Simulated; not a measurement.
**YbS: energy over volume and cell shape**

Program: an electronic-structure code. Level of theory: DFT PBE, scalar-relativistic, plane waves, PAW. These are calculated values, not measurements.

## 1. The starting structure

Symmetry: Fm-3m, No. 225, cubic system. The conventional cell has a = 5.696 Å, b = 5.696 Å, c = 5.696 Å, α = 90.00°, β = 90.00°, γ = 90.00°. Around Yb (site symmetry m-3m) lie 6 S at 2.85 Å. S (site symmetry m-3m) has 6 Yb at 2.85 Å as nearest neighbours.

As a file:

```
Yb S
1.0
     0.00000    2.84793    2.84793
     2.84793    0.00000    2.84793
     2.84793    2.84793    0.00000
Yb S
1 1
Direct
  0.50000 0.50000 0.50000
  0.00000 0.00000 0.00000
```

## 5. Setting up the map

The energy is mapped over volume and the cell's shape.

- volume per atom: 7 values from 20.00 to 23.48 Å³
- c/a of the conventional cell: 7 values from 0.834 to 1.200

Nothing else is relaxed (symmetry fixes all fractional coordinates). Energies count from the relaxed crystal. Points are written as (first, second).

(The set-up runs are not shown.)

## 6. The run at (22.32 Å³, 1.062)

input.yaml reads:

```yaml
crystal:
  lattice:
    - [0.0, 2.7593156768, 2.9317729066]
    - [2.7593156768, 0.0, 2.9317729066]
    - [2.7593156768, 2.7593156768, 0.0]
  atoms:
    - { symbol: Yb, position: [0.5, 0.5, 0.5] }
    - { symbol: S, position: [0.0, 0.0, 0.0] }
basis:
  ecutwfc: 420
kpoints:
  mp_grid: { grid: [16, 16, 16] }
hamiltonian:
  xc: pbe
scf:
  occupations: { method: gaussian, width: 0.15 }
output:
  forces: true
  stress: true
  eigenvalues: true
  write_density: true
  write_potential: true
  elf: true
  volumetric_format: npy
```

Started as:

```console
$ dft run input.yaml --threads 2 --pin off --max-ram 5120MiB --backend cpu --events-out ev --progress --plain --runs-dir out
```

What time and memory should one allow on 2 threads of Arm Neoverse V1, shared host?

About 13 s, with a peak of 0.51 GiB.
